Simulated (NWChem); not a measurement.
# KBr (SMILES [K][Br]) at 6 levels

We compute a comparison of 6 runs (BHLYP/def2-TZVPP, PBE/def2-TZVPP, M06-2X/def2-TZVPP, PBE0/def2-TZVPP, SVWN5/def2-TZVPP, wB97X/def2-TZVPP) of KBr. 

Program for the calculation: NWChem 7.3.0.

**Experimental background.**

Q: How long is the bond?
A: The equilibrium K–Br separation is given as 0.282 nm in a reference work [3]. This applies to the isolated molecule, not to the crystal.

Q: How much energy is needed to break it?
A: Reference works give 3.97 eV [3], 91.5 kcal/mol [4] and 378.7 kJ/mol [2]. The first two agree within rounding, and the third is lower by about 4 kJ/mol, or 0.04 eV. Spin–orbit coupling matters more than this spread: it lowers the ground level of the free bromine atom by about 0.15 eV, so a calculation that omits it gives a dissociation energy too high by about that amount.

Q: How large is the dipole moment?
A: Two compiled magnitudes are 10.63 D [5] and 10.41 D [6]. The second is an older value, and later measurements support the first.

Q: Does the molecule bind an extra electron?
A: Yes. The compiled electron affinity of the neutral molecule is 0.642 ± 0.01 eV [1], so the anion is stable against loss of the electron.

Q: What is known of the field gradient at the bromine nucleus?
A: The quadrupole coupling constant of ⁷⁹Br has a magnitude of 10.244 MHz in a 1955 compilation [7]. Comparing it with a computed field gradient also requires the nuclear quadrupole moment of ⁷⁹Br.

Sources

[1] a printed reference work, on electron affinities of molecules and radicals
[2] a printed reference work, on melting points, boiling points and bond dissociation energies
[3] a printed reference work, on ionic bonding in diatomic molecules
[4] a printed reference work, on polar covalence and bond energies of gaseous halides
[5] a printed reference work, on molecular shape, bond polarity and dipole moments
[6] a printed reference work, on bond lengths and dipole moments of small molecules
[7] a printed reference work, on nuclear quadrupole coupling in diatomic halides

This is context; the session makes no direct comparison.

### Step 1. The system as given

KBr: 2 atoms, total charge 0, spin state singlet. As SMILES, `[K][Br]`. The K1–Br2 distance was set to 3.275 Å, away from the relaxed value.

Bond lengths: K1–Br2 3.275 Å.

### Step 2. A single-point energy at BHLYP/def2-TZVPP (run 1)

The input, run.py:

```python
from ase import Atoms
from ase.calculators.nwchem import NWChem

molecule = Atoms(['K', 'Br'], positions=[
    [1.590706, -0.588591, 0.796821],
    [-1.197500, 0.399500, -0.609300],
])

calc = NWChem(
    label='brk',
    theory='dft',
    memory='2200 mb',
    basis='def2-TZVPP',
    basispar='spherical bse',
    dft={'xc': 'bhlyp', 'mult': '1', 'grid': 'xfine', 'convergence': 'energy 1e-08', 'iterations': '100', 'mulliken': None, 'print': 'low'},
    task='energy',
)
molecule.calc = calc

e = molecule.get_potential_energy()
print(f"E = {e:.6f} eV")
```

Launch:

```bash
export ASE_NWCHEM_COMMAND="nwchem PREFIX.nwi > PREFIX.nwo"
python run.py
```

The program printed:

```text
E = -86373.235605 eV
```

The calculator wrote brk.nwi:

```
title "brk"

permanent_dir brk

scratch_dir brk

start brk

geometry units angstrom nocenter noautosym noautoz
  K  1.5907060000000000e+00 -5.8859099999999998e-01 7.9682100000000000e-01
  Br -1.1975000000000000e+00 3.9950000000000002e-01 -6.0929999999999995e-01
end

memory 2200 mb

basis spherical bse noprint
   * library def2-TZVPP
end

dft
  xc bhlyp
  mult 1
  grid xfine
  convergence energy 1e-08
  iterations 100
  mulliken
  print low
end

task dft energy
```

brk.nwo:

```text
Northwest Computational Chemistry Package (NWChem) 7.3.0
             --------------------------------------------------------

           Job information
           ---------------

    nwchem branch   = 7.3.0
    use scalapack   = T
    input           = brk.nwi
    prefix          = brk.
    data base       = brk/brk.db
    status          = startup
    nproc           =        1

           Memory information
           ------------------

[... 5 lines left out ...]
    hardfail = no
[... 34 lines left out ...]
            Nuclear Dipole moment (a.u.)
[... 52 lines left out ...]
         Total DFT energy =    -3174.157888435745
[... 1 line left out ...]
           Coulomb energy =     1469.183411826401
[... 1 line left out ...]
 Nuclear repulsion energy =      107.441402714428
[... 14 lines left out ...]
     -------------------------------------------
      Total Density - Lowdin Population Analysis
     -------------------------------------------

    Atom       Charge   Shell Charges
 -----------   ------   -------------------------------------------------------
    1 K   19    18.46   2.00  2.00  1.08  0.86  0.13  0.04  5.94  4.18  1.82  0.20  0.00  0.04  0.18
    2 Br  35    35.54   2.00  2.00  1.15  0.83  0.85  1.00  5.98  5.66  1.63  2.54  1.90  8.55  1.22  0.22  0.02  0.00

 Task  times  cpu:       14.8s     wall:       14.8s
 Total times  cpu:       14.8s     wall:       14.8s
```

Wall time 16 s (1 thread of Intel Xeon at 2.60GHz (Ice Lake), shared host); peak memory 0.11 GiB.

### Step 3. The energy at PBE/def2-TZVPP (run 2)

The input, test.nw:

```
start test
title "BrK"
memory stack 880 mb heap 220 mb global 1100 mb
charge 0

geometry units au noautosym nocenter noautoz
  K   3.00599868 -1.11227579  1.50577346
  Br -2.26294703  0.75494559 -1.15141013
end

basis spherical bse
  * library def2-TZVPP
end

dft
  xc xpbe96 cpbe96
  grid xfine
  convergence energy 1e-08
  maxiter 100
  mulliken
  print low
end

task dft energy
```

Launch:

```bash
nwchem test.nw > test.out
```

The program printed:

```text
[...]
 d= 0,ls=0.0,diis     1  -3173.4981726409 -3.28D+03  2.95D-02  8.92D-01     2.8
[...]
 d= 0,ls=0.5,diis    45  -3173.5452884649 -9.56D-09  1.42D-06  2.77D-08    78.1
         Total DFT energy =    -3173.545288471845
      One electron energy =    -4624.734282114389
           Coulomb energy =     1467.955830231670
    Exchange-Corr. energy =     -124.208231668028
 Nuclear repulsion energy =      107.441395078902
[...]
      Total Density - Mulliken Population Analysis
     ---------------------------------------------
    Atom       Charge   Shell Charges
 -----------   ------   -------------------------------------------------------
    1 K   19    18.29   2.00  2.00  1.20  0.80  0.16 -0.03  5.98  4.62  1.38  0.09  0.00  0.03  0.06
    2 Br  35    35.71   2.00  2.01  1.15  0.79  1.04  0.99  6.00  5.92  1.37  2.58  1.87  8.94  1.01  0.04  0.01  0.00
[...]
```

It took 80 s on 1 thread of Intel Xeon at 2.60GHz (Ice Lake), shared host; peak memory 0.12 GiB.

Run 3 isn't shown in full; the table further down has it.

### Step 4. A single-point energy at PBE0/def2-TZVPP (run 4)

The input, brk.nw:

```
start brk
memory total 2200 mb
geometry units angstrom noautosym nocenter noautoz
  K     1.590706   -0.588591    0.796821
  Br   -1.197500    0.399500   -0.609300
end
basis spherical bse
  K library def2-TZVPP
  Br library def2-TZVPP
end
dft
  xc pbe0
  grid xfine
  convergence energy 1e-08
  maxiter 100
  mulliken
end
task dft energy
```

Launch:

```bash
nwchem brk.nw > brk.out
```

The program printed:

```text
[...]
          Wavefunction type:  closed shell.
          No. of atoms     :     2
          No. of electrons :    54
[...]
          Charge           :     0
          Spin multiplicity:     1
[...]
          AO basis - number of functions:    81
[...]
              XC Information
              --------------
                         PBE0 Method XC Functional
                     Hartree-Fock (Exact) Exchange  0.250
          PerdewBurkeErnzerhof Exchange Functional  0.750
            Perdew 1991 LDA Correlation Functional  1.000 local
           PerdewBurkeErnz. Correlation Functional  1.000 non-local
[...]
 d= 0,ls=0.0,diis     1  -3173.6479313483 -3.28D+03  1.21D-02  5.51D-01     2.8
[...]
 d= 0,ls=0.0,diis     8  -3173.6846287699 -3.34D-09  4.23D-07  1.28D-09    15.2
         Total DFT energy =    -3173.684628769878
      One electron energy =    -4625.503618592098
           Coulomb energy =     1468.776423540109
    Exchange-Corr. energy =     -124.398836432317
 Nuclear repulsion energy =      107.441402714428
[...]
      Total Density - Mulliken Population Analysis
     ---------------------------------------------
    Atom       Charge   Shell Charges
 -----------   ------   -------------------------------------------------------
    1 K   19    18.25   2.00  2.00  1.19  0.80  0.12 -0.02  5.98  4.62  1.38  0.08  0.00  0.03  0.06
    2 Br  35    35.75   2.00  2.01  1.16  0.78  1.01  1.01  6.00  5.93  1.34  2.65  1.86  8.95  1.01  0.02  0.01  0.00
[...]
```

It took 16 s on 1 thread of Intel Xeon at 2.60GHz (Ice Lake), shared host; peak memory 0.12 GiB.

Run 5 isn't shown in full; the table further down has it.

### Step 5. A single-point energy at wB97X/def2-TZVPP (run 6)

The input, brk.nw:

```
START brk
memory total 2200 mb

GEOMETRY noautosym nocenter noautoz
K        1.590706      -0.588591       0.796821
Br      -1.197500       0.399500      -0.609300
END

BASIS spherical bse
* library def2-TZVPP
END

DFT
xc wb97x
grid xfine
convergence energy 1e-08
maxiter 100
mulliken
END

TASK dft energy
```

Launch:

```bash
nwchem brk.nw > brk.out
```

The program printed:

```text
[...]
          Wavefunction type:  closed shell.
          No. of atoms     :     2
          No. of electrons :    54
[...]
          Charge           :     0
          Spin multiplicity:     1
[...]
          AO basis - number of functions:    81
[...]
              XC Information
              --------------
                       wb97x  Method XC Functional
                     Hartree-Fock (Exact) Exchange  1.000
                         wb97x Exchange Functional  1.000
                      wb97x Correlation Functional  1.000
[...]
 d= 0,ls=0.0,diis     1  -3174.1497069691 -3.28D+03  7.96D-03  6.12D-01     4.1
[...]
 d= 0,ls=0.0,diis     8  -3174.1880832624 -5.41D-09  7.81D-07  4.91D-09    30.1
         Total DFT energy =    -3174.188083262358
      One electron energy =    -4625.466081759985
           Coulomb energy =     1468.735738205419
    Exchange-Corr. energy =     -124.899142422220
 Nuclear repulsion energy =      107.441402714428
[...]
      Total Density - Mulliken Population Analysis
     ---------------------------------------------
    Atom       Charge   Shell Charges
 -----------   ------   -------------------------------------------------------
    1 K   19    18.25   2.00  2.00  1.18  0.81  0.10 -0.01  5.98  4.64  1.37  0.09  0.00  0.03  0.06
    2 Br  35    35.75   2.00  2.01  1.15  0.79  0.99  1.01  6.00  5.93  1.39  2.57  1.92  8.95  1.01  0.03  0.01  0.00
[...]
```

Run time: 31 s. Hardware: 1 thread of Intel Xeon at 2.60GHz (Ice Lake), shared host; peak memory 0.12 GiB.

### Step 6. Overview of the runs

```
run              level   energy (Eh)  wall time
  1   BHLYP/def2-TZVPP  -3174.157888       16 s
  2     PBE/def2-TZVPP  -3173.545288       80 s
  3  M06-2X/def2-TZVPP  -3174.186109       18 s
  4    PBE0/def2-TZVPP  -3173.684629       16 s
  5   SVWN5/def2-TZVPP  -3168.872552       56 s
  6   wB97X/def2-TZVPP  -3174.188083       31 s
```

### Step 7. Outcome

```
            quantity           value
 run 6: total energy  -3174.18808 Eh
run 6: dipole moment         12.99 D
  run 6: HOMO energy        -7.60 eV
  run 6: LUMO energy        -0.21 eV
run 6: HOMO–LUMO gap         7.39 eV
```

Over runs 3, 4, 5, 6 the dipole moment (its size) runs from 12.19 D (SVWN5/def2-TZVPP) to 12.99 D (wB97X/def2-TZVPP). Over runs 4, 5, 6 the HOMO–LUMO gap runs from 2.20 eV (SVWN5/def2-TZVPP) to 7.39 eV (wB97X/def2-TZVPP). Totals of different functionals can't be ranked against each other. All runs together took 3.6 min, the longest 80 s.
